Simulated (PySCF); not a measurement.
# ClF (chlorine monofluoride) at HF/STO-3G

What is the vertical singlet–triplet gap of ClF (chlorine monofluoride) at HF/STO-3G? 

Program for the calculation: PySCF 2.14.0.

**Experimental background.**

These values for the free ClF molecule come from reference works and suit a general check of a calculation better than a fine test.

The equilibrium Cl–F distance is given as $1.63$ Å [4], and a second compilation has $1.6281$ Å [5]. The two agree on rounding, and the equilibrium distance can be set directly beside a computed energy minimum.

For the bond dissociation energy, the compiled values are $61.0$ kcal/mol at 298 K [1], $60.5$ kcal/mol [2] and $60.3$ kcal/mol [3], a span of $0.7$ kcal/mol. A static bond energy computed without spin-orbit coupling lies above the 0 K dissociation energy by roughly 2 kcal/mol, about half of it zero-point energy and half the spin-orbit lowering of the free atoms, while the 298 K enthalpy is itself roughly 1 kcal/mol above the 0 K value.

The formation enthalpies agree less well. At 298 K one compilation gives $-13.5$ kcal/mol [10] and another $-50.3$ kJ/mol [11], or about $-12$ kcal/mol; an old value for 0 K is $-12.12 \pm 0.6$ kcal/mol [9]. The quantity hardly changes between these temperatures, so all three can be compared. Taken with the well-known enthalpies of the free atoms, the 298 K bond energy implies about $-13$ kcal/mol, which favours the more negative figure; the other two are doubtful.

The dipole moment is $0.88$ D [4] or $0.89$ D [6], which tests the magnitude of a computed dipole to about a hundredth of a debye.

The quadrupole coupling constant $eqQ$ of $^{35}$Cl is $-146.0$ MHz [8], and the same magnitude appears unsigned in another compilation [7]. A computed field gradient at chlorine must first be converted with a nuclear quadrupole moment, whose adopted value affects the comparison.

Sources

[1] a printed reference work, on bond dissociation energies of gaseous molecules
[2] a printed reference work, on bond properties of heteronuclear diatomic molecules
[3] a printed reference work, on bond lengths and energies of heteronuclear diatomics
[4] a printed reference work, on bond lengths and dipole moments of small molecules
[5] a printed reference work, on bond force constants and lengths of diatomic molecules
[6] a printed reference work, on preparation and properties of halogen fluorides
[7] a printed reference work, on nuclear quadrupole coupling in diatomic halides
[8] a printed reference work, on nuclear quadrupole coupling constants in molecules
[9] a printed reference work, on enthalpies of formation of small gas molecules
[10] a printed reference work, on thermodynamic properties of gaseous interhalogen compounds
[11] a printed reference work, on standard thermodynamic properties of inorganic substances

The runs below aren't set against these values.

## 1. Starting point

ClF: 2 atoms, total charge 0, spin state singlet. SMILES: `FCl`. The coordinates come from a GFN2-xTB relaxation.

Bond lengths: F1–Cl2 1.682 Å.

## 2. A single-point energy at HF/STO-3G

Input file run.py:

```python
from pyscf import gto

system = gto.M(
    atom='''
F    0.000000   0.000000   0.000000
Cl   0.000000   0.000000   1.682250
''',
    spin=0,
    verbose=4,
    max_memory=1860,
    charge=0,
    basis='sto-3g',
)

hf = system.RHF()
hf.conv_tol = 1e-10
hf.kernel()
if not hf.converged:
    hf = hf.newton().run(hf.mo_coeff, hf.mo_occ)

e_final = hf.e_tot
print('E = %.10f Eh' % e_final)
```

Started as:

```console
$ OMP_NUM_THREADS=1 python run.py
```

The log of the run:

```text
PySCF version 2.14.0

[INPUT] num. atoms = 2
[INPUT] num. electrons = 26
[INPUT] charge = 0
[INPUT] spin (= nelec alpha-beta = 2S) = 0
[INPUT] symmetry False subgroup None
[INPUT] Mole.unit = angstrom
[INPUT] Symbol           X                Y                Z      unit          X                Y                Z       unit  Magmom
[INPUT]  1 F      0.000000000000   0.000000000000   0.000000000000 AA    0.000000000000   0.000000000000   0.000000000000 Bohr   0.0
[INPUT]  2 Cl     0.000000000000   0.000000000000   1.682250000000 AA    0.000000000000   0.000000000000   3.178991773050 Bohr   0.0

nuclear repulsion = 48.1284667978957
number of shells = 8
number of NR pGTOs = 42
number of NR cGTOs = 14
basis = sto-3g
ecp = {}

******** <class 'pyscf.scf.hf.RHF'> ********
method = RHF
initial guess = minao
damping factor = 0
level_shift factor = 0
DIIS = <class 'pyscf.scf.diis.CDIIS'>
diis_start_cycle = 1
diis_space = 8
diis_damp = 0
SCF conv_tol = 1e-10
SCF conv_tol_grad = None
SCF max_cycles = 50
direct_scf = True
direct_scf_tol = 1e-13
Set gradient conv threshold to 1e-05
Initial guess from minao.
init E= -552.033654026744
  HOMO = -0.420999688602195  LUMO = -0.123787116366424  gap/eV = 8.08757
cycle= 1 E= -552.512548734748  delta_E= -0.479  |g|= 0.186  |ddm|= 1.99
  HOMO = -0.416655318745264  LUMO = 0.239102588330435  gap/eV = 17.84408
cycle= 2 E= -552.531945559791  delta_E= -0.0194  |g|= 0.0307  |ddm|= 0.38
  HOMO = -0.416835145216186  LUMO = 0.225175317014379  gap/eV = 17.46999
cycle= 3 E= -552.532295846528  delta_E= -0.00035  |g|= 0.00536  |ddm|= 0.0415
  HOMO = -0.416819354012199  LUMO = 0.227520122039529  gap/eV = 17.53337
cycle= 4 E= -552.532307895476  delta_E= -1.2e-05  |g|= 0.000114  |ddm|= 0.00967
  HOMO = -0.416767097876358  LUMO = 0.227411302909723  gap/eV = 17.52899
cycle= 5 E= -552.53230789921  delta_E= -3.73e-09  |g|= 3.58e-06  |ddm|= 0.000151
  HOMO = -0.416767456550659  LUMO = 0.227415928777937  gap/eV = 17.52912
cycle= 6 E= -552.532307899217  delta_E= -6.82e-12  |g|= 2.52e-07  |ddm|= 7.6e-06
  HOMO = -0.416767427010428  LUMO = 0.227415735615428  gap/eV = 17.52912
Extra cycle  E= -552.532307899217  delta_E= -1.14e-13  |g|= 4.31e-08  |ddm|= 3.58e-07
converged SCF energy = -552.532307899217
E = -552.5323078992 Eh
```

It took 0.76 s on 1 thread of Arm Neoverse V1, shared host; peak memory 0.12 GiB.

## 3. The triplet at the same level

Input file job.py:

```python
from pyscf import gto, scf

molecule = gto.M(
    atom=[
    ('F', (0.000000, 0.000000, 0.000000)),
    ('Cl', (0.000000, 0.000000, 1.682250)),
],
    basis='sto-3g',
    max_memory=1860,
    spin=2,
    verbose=4,
)

myscf = scf.UHF(molecule)
myscf.conv_tol = 1e-10
myscf.kernel()
if not myscf.converged:
    myscf = myscf.newton().run(myscf.mo_coeff, myscf.mo_occ)

e_final = myscf.e_tot
print(f'total energy: {e_final:.8f} hartree')
```

Started as:

```console
$ OMP_NUM_THREADS=1 python job.py
```

The log of the run:

```text
PySCF version 2.14.0

[INPUT] num. atoms = 2
[INPUT] num. electrons = 26
[INPUT] charge = 0
[INPUT] spin (= nelec alpha-beta = 2S) = 2
[INPUT] symmetry False subgroup None
[INPUT] Mole.unit = angstrom
[INPUT] Symbol           X                Y                Z      unit          X                Y                Z       unit  Magmom
[INPUT]  1 F      0.000000000000   0.000000000000   0.000000000000 AA    0.000000000000   0.000000000000   0.000000000000 Bohr   0.0
[INPUT]  2 Cl     0.000000000000   0.000000000000   1.682250000000 AA    0.000000000000   0.000000000000   3.178991773050 Bohr   0.0

nuclear repulsion = 48.1284667978957
number of shells = 8
number of NR pGTOs = 42
number of NR cGTOs = 14
basis = sto-3g
ecp = {}

******** <class 'pyscf.scf.uhf.UHF'> ********
method = UHF
initial guess = minao
damping factor = 0
level_shift factor = 0
DIIS = <class 'pyscf.scf.diis.CDIIS'>
diis_start_cycle = 1
diis_space = 8
diis_damp = 0
SCF conv_tol = 1e-10
SCF conv_tol_grad = None
SCF max_cycles = 50
direct_scf = True
direct_scf_tol = 1e-13
number electrons alpha = 14  beta = 12
Set gradient conv threshold to 1e-05
init E= -552.033654026744
cycle= 1 E= -552.336599043599  delta_E= -0.303  |g|= 0.178  |ddm|= 1.66
cycle= 2 E= -552.390926959508  delta_E= -0.0543  |g|= 0.0225  |ddm|=  0.5
cycle= 3 E= -552.392240630787  delta_E= -0.00131  |g|= 0.0215  |ddm|= 0.0522
cycle= 4 E= -552.393324546362  delta_E= -0.00108  |g|= 0.0232  |ddm|= 0.0405
cycle= 5 E= -552.386508409354  delta_E= 0.00682  |g|= 0.00994  |ddm|= 0.376
cycle= 6 E= -552.384430759746  delta_E= 0.00208  |g|= 0.00741  |ddm|= 0.271
cycle= 7 E= -552.382408328759  delta_E= 0.00202  |g|= 0.0166  |ddm|= 0.166
cycle= 8 E= -552.385343985339  delta_E= -0.00294  |g|= 0.00634  |ddm|= 0.287
cycle= 9 E= -552.385576088155  delta_E= -0.000232  |g|= 0.00682  |ddm|= 0.033
cycle= 10 E= -552.3851752303  delta_E= 0.000401  |g|= 0.00673  |ddm|= 0.0559
[... cycles 11 to 40 left out ...]
cycle= 41 E= -552.384001561516  delta_E= -0.000335  |g|= 0.00945  |ddm|= 0.0317
cycle= 42 E= -552.383902522104  delta_E= 9.9e-05  |g|= 0.00981  |ddm|= 0.0108
cycle= 43 E= -552.383783241065  delta_E= 0.000119  |g|= 0.0103  |ddm|= 0.0114
cycle= 44 E= -552.383559557704  delta_E= 0.000224  |g|= 0.0111  |ddm|= 0.0198
cycle= 45 E= -552.38456430277  delta_E= -0.001  |g|= 0.00763  |ddm|= 0.104
cycle= 46 E= -552.383831193319  delta_E= 0.000733  |g|= 0.0101  |ddm|= 0.0823
cycle= 47 E= -552.354158308439  delta_E= 0.0297  |g|= 0.0956  |ddm|= 0.641
cycle= 48 E= -552.387784636501  delta_E= -0.0336  |g|= 0.0119  |ddm|= 1.05
cycle= 49 E= -552.385214043794  delta_E= 0.00257  |g|= 0.00658  |ddm|= 0.275
cycle= 50 E= -552.385237390552  delta_E= -2.33e-05  |g|= 0.00656  |ddm|= 0.00823
SCF not converged.
SCF energy = -552.385237390552 after 50 cycles  <S^2> = 2  2S+1 = 3

******** <class 'pyscf.soscf.newton_ah.SecondOrderUHF'> ********
method = SecondOrderUHF
initial guess = minao
damping factor = 0
level_shift factor = 0
DIIS = <class 'pyscf.scf.diis.CDIIS'>
diis_start_cycle = 1
diis_space = 8
diis_damp = 0
SCF conv_tol = 1e-10
SCF conv_tol_grad = None
SCF max_cycles = 50
direct_scf = True
direct_scf_tol = 1e-13
number electrons alpha = 14  beta = 12
******** <class 'pyscf.scf.uhf.UHF'> Newton solver flags ********
SCF tol = 1e-10
conv_tol_grad = None
max. SCF cycles = 50
direct_scf = True
direct_scf_tol = 1e-13
max_cycle_inner = 12
max_stepsize = 0.05
ah_start_tol = 1e+09
ah_level_shift = 0
ah_conv_tol = 1e-12
ah_lindep = 1e-14
ah_start_cycle = 1
ah_max_cycle = 40
ah_grad_trust_region = 2.5
kf_interval = 4
kf_trust_region = 5
canonicalization = True
Set conv_tol_grad to 1e-05
Initial guess E= -552.385237390552  |g|= 0.00656485
macro= 0  E= -552.38711244804  delta_E= -0.00187506  |g|= 0.00656485  1 KF 5 JK
macro= 1  E= -552.395383132632  delta_E= -0.00827068  |g|= 0.031375  3 KF 21 JK
macro= 2  E= -552.420598240122  delta_E= -0.0252151  |g|= 0.0167681  3 KF 10 JK
macro= 3  E= -552.420734489655  delta_E= -0.00013625  |g|= 2.39467e-05  3 KF 11 JK
macro= 4  E= -552.420734489655  delta_E= 1.13687e-13  |g|= 3.07358e-06  1 KF 2 JK
Canonicalize SCF orbitals
macro X = 5  E=-552.420734489655  |g|= 3.07358e-06  total 12 KF 55 JK
converged SCF energy = -552.420734489655  <S^2> = 2  2S+1 = 3
total energy: -552.42073449 hartree
```

Run time: 0.99 s. Hardware: 1 thread of Arm Neoverse V1, shared host; peak memory 0.12 GiB.

## 4. What came out

At HF/STO-3G:

| quantity | value |
| --- | --- |
| singlet: total energy | -552.53231 Eh |
| singlet: dipole moment | 0.58 D |
| singlet: HOMO energy | -11.34 eV |
| singlet: LUMO energy | 6.19 eV |
| singlet: HOMO–LUMO gap | 17.53 eV |
| triplet: total energy | -552.42073 Eh |
| triplet: dipole moment | 2.19 D |
| triplet: HOMO energy (highest over α and β) | -7.83 eV |
| triplet: LUMO energy (lowest over α and β) | 5.30 eV |
| triplet: ⟨S²⟩ | 2.000 |
| vertical energy of the triplet above the singlet | 3.036 eV |

At this shape the triplet lies 3.04 eV (293 kJ/mol) above the singlet. In a minimal basis such a difference can be off by several eV, whatever the method.
